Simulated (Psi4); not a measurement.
**doublet [OF2]+: levels of theory compared**

Aim: a comparison of 6 runs (UHF/STO-3G, UHF/3-21G, UB3LYP/6-31G*, UDSD-PBEP86/cc-pVTZ, UMP3/cc-pVTZ) of doublet [OF2]+. 

Program for the calculation: Psi4 1.11.

**What is known from experiment.**

Oxygen difluoride, F₂O: measured properties of the free molecule

Oxygen difluoride is a bent molecule of C₂ᵥ symmetry, in which two equal single bonds join the fluorine atoms to a central oxygen that keeps two lone pairs. All values here are for the gas and come from reference works.

Microwave spectroscopy gives an equilibrium O–F distance of 1.4053 Å and an equilibrium F–O–F angle of 103.07° [6]. Another compilation lists 1.42 Å [5], an older value that is too long by about 0.015 Å. The angle hardly changes between compilations: 103.1° for the effective r₀ structure [4] and 103.2° [5].

Because the two fluorine atoms lie close to the axis of least inertia, the molecule is a near-prolate asymmetric top. Its rotational constants in the ground vibrational level are A₀ = 1.961 cm⁻¹, B₀ = 0.363 cm⁻¹ and C₀ = 0.306 cm⁻¹ [4].

Although the bonds are polar, the total dipole moment is small, listed as 0.297 D [7] and 0.30 D [8]. A further entry of 0.2 D [5] is old and coarse, and is too low.

The bonds are weak, and the molecule lies slightly above its elements in enthalpy. The formation enthalpy of the ideal gas at 0 K is 6.40 ± 0.38 kcal/mol [3]. The standard enthalpy of formation is given as 24.7 kJ/mol [1], or about 5.9 kcal/mol; an older compiled value at 298.15 K is 5.5 kcal/mol [2], which is somewhat low. The step from 6.40 to 5.9 kcal/mol is about what the heat contents of the molecule and its elements require between 0 K and room temperature. Zero-point energy matters here: it raises the 0 K formation enthalpy by roughly 0.7 kcal/mol over the static reaction energy, which is more than the quoted uncertainty.

Sources

[1] a printed reference work, on thermochemical data of elements and inorganic compounds
[2] a printed reference work, on heats and free energies of formation, inorganic compounds
[3] a printed reference work, on enthalpies of formation of small gas molecules
[4] a printed reference work, on rotational constants and geometry of small molecules
[5] a printed reference work, on dipole moments and bond data of small molecules
[6] a printed reference work, on gas-phase molecular structures of inorganic molecules
[7] a printed reference work, on dielectric and surface properties of inorganic substances
[8] a printed reference work, on bond lengths and dipole moments of small molecules

This is context; the session makes no direct comparison.

### 1 Starting point

The species is [OF2]+ (3 atoms), meant as a doublet with charge +1. As SMILES of the parent species, `FOF`. The shape is that of a PBE0-D4/def2-TZVP optimisation. That shape belongs to the parent species and isn't relaxed for this state.

Bond lengths: F1–O2 1.381 Å, O2–F3 1.381 Å. Angles: F1–O2–F3 103.9°.

### 2 Energy and forces at UHF/STO-3G (run 1)

job.dat reads:

```
memory 2.2 GB

molecule {
  1 2
  F      0.953290    -0.339960     0.488270
  O      0.000520     0.563910     0.062040
  F     -0.953810    -0.223960    -0.550310
  symmetry c1
}

set basis STO-3G
set reference uhf
set puream true
set e_convergence 1e-09
set d_convergence 1e-08
set scf_type pk
set maxiter 100

result, w = gradient("scf", return_wfn=True)
oeprop(w, "WIBERG_LOWDIN_INDICES", "MULLIKEN_CHARGES", "DIPOLE", title="SCF")
```

Run with:

```sh
psi4 job.dat job.out -n 1
```

job.out:

```text
[...]
  Running in c1 symmetry.
[...]
  Nuclear repulsion =   74.899326329014286
[...]
  Multiplicity = 2
[...]
  Nalpha       = 13
  Nbeta        = 12
[...]
    Number of basis functions: 15
[...]
   @UHF iter   1:  -269.22609821587514   -9.82379e-01   3.42721e-02 DIIS/ADIIS
[...]
   @UHF iter  19:  -269.44978565379756   -5.30918e-11   5.33086e-09 DIIS
[...]
   @S^2 Observed:                9.277513197E-01
[...]
  @UHF Final Energy:  -269.44978565379756
   => Energetics <=
    Nuclear Repulsion Energy =             74.8993263290142863
    One-Electron Energy =                -515.0143512293827825
    Two-Electron Energy =                 170.6652392465709340
    Total Energy =                       -269.4497856537975622
  UHF NO Occupations:
  HONO-2 :   11  A 1.9557715
  HONO-1 :   12  A 1.9532836
[...]
  -Total Gradient:
     Atom            X                  Y                   Z
    ------   -----------------  -----------------  -----------------
       1       -0.010402440196     0.002470230260    -0.000000000000
       2       -0.000200090669    -0.003809816145     0.000000000000
       3        0.010602530865     0.001339585885    -0.000000000000
[...]
 Multipole Moments:
 ------------------------------------------------------------------------------------
     Multipole            Electronic (a.u.)      Nuclear  (a.u.)        Total (a.u.)
 ------------------------------------------------------------------------------------
 L = 1.  Multiply by 2.5417464519 to convert [e a0] to [Debye]
 Dipole X            :         -0.0175347            0.0256463            0.0081115
 Dipole Y            :         -0.3266702            0.4778271            0.1511569
 Dipole Z            :          0.0000000           -0.0000000            0.0000000
 Magnitude           :                                                    0.1513744
[...]
  Mulliken Charges: (a.u.)
   Center  Symbol    Alpha    Beta     Spin     Total
       1     F     4.24996  4.48269 -0.23273  0.26735
       2     O     4.50009  3.03460  1.46550  0.46531
       3     F     4.24994  4.48271 -0.23276  0.26735
   Total alpha = 13.00000, Total beta = 12.00000, Total charge =  1.00000
  Wiberg Bond Indices using Orthogonal Lowdin Orbitals:
  Total Bond Index:
  Irrep: 1 Size: 3 x 3
[...]
```

It took 4.5 s on 1 thread of Intel Xeon at 2.50GHz (Skylake/Cascade Lake), shared host; peak memory 0.18 GiB.

### 3 Energy and gradient at UHF/3-21G (run 2)

calc.dat reads:

```
memory 2200 mb

molecule {
  1 2
  F      0.953290    -0.339960     0.488270
  O      0.000520     0.563910     0.062040
  F     -0.953810    -0.223960    -0.550310
  symmetry c1
  no_reorient
  no_com
}

set {
  basis 3-21G
  reference uhf
  puream true
  e_convergence 1e-09
  d_convergence 1e-08
  scf_type pk
  maxiter 100
}

E, wfn = gradient("scf", return_wfn=True)
oeprop(wfn, "QUADRUPOLE", "WIBERG_LOWDIN_INDICES", "DIPOLE")
```

Run with:

```sh
psi4 -n 1 calc.dat calc.out
```

calc.out:

```text
[...]
  Running in c1 symmetry.
[...]
  Nuclear repulsion =   74.899326329014301
[...]
  Multiplicity = 2
[...]
  Nalpha       = 13
  Nbeta        = 12
[...]
    Number of basis functions: 27
[...]
   @UHF iter   1:  -271.27230446808119   -1.40426e-01   2.59444e-02 ADIIS/DIIS
[...]
   @UHF iter  22:  -271.53907210507805   -6.58247e-11   9.12433e-09 DIIS
[...]
   @S^2 Observed:                1.158155175E+00
[...]
  @UHF Final Energy:  -271.53907210507805
   => Energetics <=
    Nuclear Repulsion Energy =             74.8993263290143005
    One-Electron Energy =                -516.9345142722673927
    Two-Electron Energy =                 170.4961158381750295
    Total Energy =                       -271.5390721050780485
  UHF NO Occupations:
  HONO-2 :   11  A 1.9022832
  HONO-1 :   12  A 1.8831386
[...]
  -Total Gradient:
     Atom            X                  Y                   Z
    ------   -----------------  -----------------  -----------------
       1       -0.070858388624     0.062126317379    -0.032257103140
       2       -0.000105034675    -0.115624861288    -0.012719815075
       3        0.070963423299     0.053498543910     0.044976918216
[...]
 Multipole Moments:
 ------------------------------------------------------------------------------------
     Multipole            Electronic (a.u.)      Nuclear  (a.u.)        Total (a.u.)
 ------------------------------------------------------------------------------------
 L = 1.  Multiply by 2.5417464519 to convert [e a0] to [Debye]
 Dipole X            :          0.0012344           -0.0009827            0.0002518
 Dipole Y            :          1.3362684           -1.0658055            0.2704628
 Dipole Z            :          0.1469961           -0.1172386            0.0297575
 Magnitude           :                                                    0.2720950
 L = 2.  Multiply by 1.3450342976 to convert [e a0^2] to [Debye ang]
 Quadrupole XX       :        -66.3570445           58.4463333           -7.9107112
 Quadrupole XY       :          3.4563767           -3.5419277           -0.0855510
[...]
```

It took 5.4 s on 1 thread of Intel Xeon at 2.50GHz (Skylake/Cascade Lake), shared host; peak memory 0.18 GiB.

Runs 3 to 5 aren't shown in full; the table further down has their settings and results.

### 4 A single-point energy at UMP3/cc-pVTZ (run 6)

run.py reads:

```python
import psi4

psi4.set_memory('2200 MB')
psi4.set_num_threads(1)
psi4.set_output_file('output.dat', False)

m = psi4.geometry("""
1 2
F      0.953290    -0.339960     0.488270
O      0.000520     0.563910     0.062040
F     -0.953810    -0.223960    -0.550310
units angstrom
symmetry c1
no_reorient
no_com
""")

psi4.set_options({
    'basis': 'cc-pVTZ',
    'reference': 'uhf',
    'puream': True,
    'e_convergence': 1e-09,
    'd_convergence': 1e-08,
    'scf_type': 'pk',
    'num_frozen_docc': 3,
    'maxiter': 100,
    'mp_type': 'conv',
})

result = psi4.energy("mp3")
print(f'mp3 energy: {result:.10f} Eh')
for k, v in sorted(psi4.core.scalar_variables().items()):
    print(f'{k:45s} {v:18.10f}')
```

Run with:

```sh
python run.py
```

output.dat:

```text
[...]
  Running in c1 symmetry.
[...]
  Nuclear repulsion =   74.899326329014301
[...]
  Multiplicity = 2
[...]
  Nalpha       = 13
  Nbeta        = 12
[...]
    Number of basis functions: 90
[...]
   @UHF iter   1:  -272.81167282842125   -5.44260e-02   8.89288e-03 ADIIS/DIIS
[...]
   @UHF iter  21:  -273.10280401195683   -1.64846e-12   4.76467e-09 DIIS
[...]
   @S^2 Observed:                1.101652422E+00
[...]
    Orbital Energies [Eh]
    ---------------------
    Alpha Occupied:
       1A    -26.795509     2A    -26.795490     3A    -21.345005
       4A     -2.204584     5A     -1.998618     6A     -1.748969
       7A     -1.321873     8A     -1.248567     9A     -1.218402
      10A     -1.101736    11A     -1.058525    12A     -1.057441
      13A     -1.043798
    Alpha Virtual:
      14A     -0.222062    15A     -0.197735    16A      0.352580
      17A      0.353065    18A      0.361730    19A      0.545615
      20A      0.598516    21A      0.636752    22A      0.643752
      23A      0.647911    24A      0.697340    25A      0.779451
[...]
  @UHF Final Energy:  -273.10280401195683
   => Energetics <=
    Nuclear Repulsion Energy =             74.8993263290143005
    One-Electron Energy =                -519.6821371951976971
    Two-Electron Energy =                 171.6800068542265763
    Total Energy =                       -273.1028040119568345
  UHF NO Occupations:
  HONO-2 :   11  A 1.9159304
  HONO-1 :   12  A 1.9026452
[...]
 Multipole Moments:
 ------------------------------------------------------------------------------------
     Multipole            Electronic (a.u.)      Nuclear  (a.u.)        Total (a.u.)
 ------------------------------------------------------------------------------------
 L = 1.  Multiply by 2.5417464519 to convert [e a0] to [Debye]
 Dipole X            :          0.0013072           -0.0009827            0.0003246
 Dipole Y            :          1.4129178           -1.0658055            0.3471123
 Dipole Z            :          0.1554300           -0.1172386            0.0381914
 Magnitude           :                                                    0.3492072
[...]
	SCS-MP2 Total Energy (a.u.)        :  -273.75678855911252
	SOS-MP2 Total Energy (a.u.)        :  -273.74768152471125
[...]
	SOS-PI-MP2 Total Energy (a.u.)     :  -273.79728748723085
[...]
	MP2 Total Energy (a.u.)            :  -273.77500262791483
[...]
	SCS-MP3 Total Energy (a.u.)        :  -273.75964423166840
[...]
	MP3 Total Energy (a.u.)            :  -273.78642531813824
[...]
```

Wall time 55 s (1 thread of Intel Xeon at 2.50GHz (Skylake/Cascade Lake), shared host); peak memory 0.79 GiB.

### 5 All runs side by side

```csv
run,level,task,integration grid,energy (Eh),HOMO energy (eV),LUMO energy (eV),⟨S²⟩,wall time
1,UHF/STO-3G,gradient,–,-269.449786,-25.68,-7.02,0.928,4.5 s
2,UHF/3-21G,gradient,–,-271.539072,-28.46,-9.83,1.158,5.4 s
3,UB3LYP/6-31G* (spherical functions),energy,99 radial × 590 angular,-274.172074,-21.39,-16.87,0.753,18 s
4,UB3LYP/6-31G* (Cartesian functions),energy,99 radial × 590 angular,-274.176693,-21.39,-16.87,0.753,21 s
5,UDSD-PBEP86/cc-pVTZ (density fitting for correlation),energy,99 radial × 590 angular,-273.910432,-26.22,-12.54,0.814,30 s
6,UMP3/cc-pVTZ,energy,–,-273.786425,-28.40,-9.30,1.102,55 s
```

### 6 What came out

| quantity | value |
| --- | --- |
| run 6: total energy | -273.78643 Eh |
| run 6: HOMO energy (Hartree–Fock orbitals) (highest over α and β) | -28.40 eV |
| run 6: LUMO energy (Hartree–Fock orbitals) (lowest over α and β) | -9.30 eV |
| run 6: correlation energy (3 core orbitals frozen) | -683.6 mEh |
| run 6: ⟨S²⟩ of the reference determinant | 1.102 |

**Reading.** Totals of different functionals can't be ranked against each other. In run 1 the basis is minimal, so the values are rough. Spin contamination of the reference: run 2 ⟨S²⟩ = 1.16, run 6 ⟨S²⟩ = 1.10, run 1 ⟨S²⟩ = 0.93. All runs together took 2.2 min, the longest 55 s.
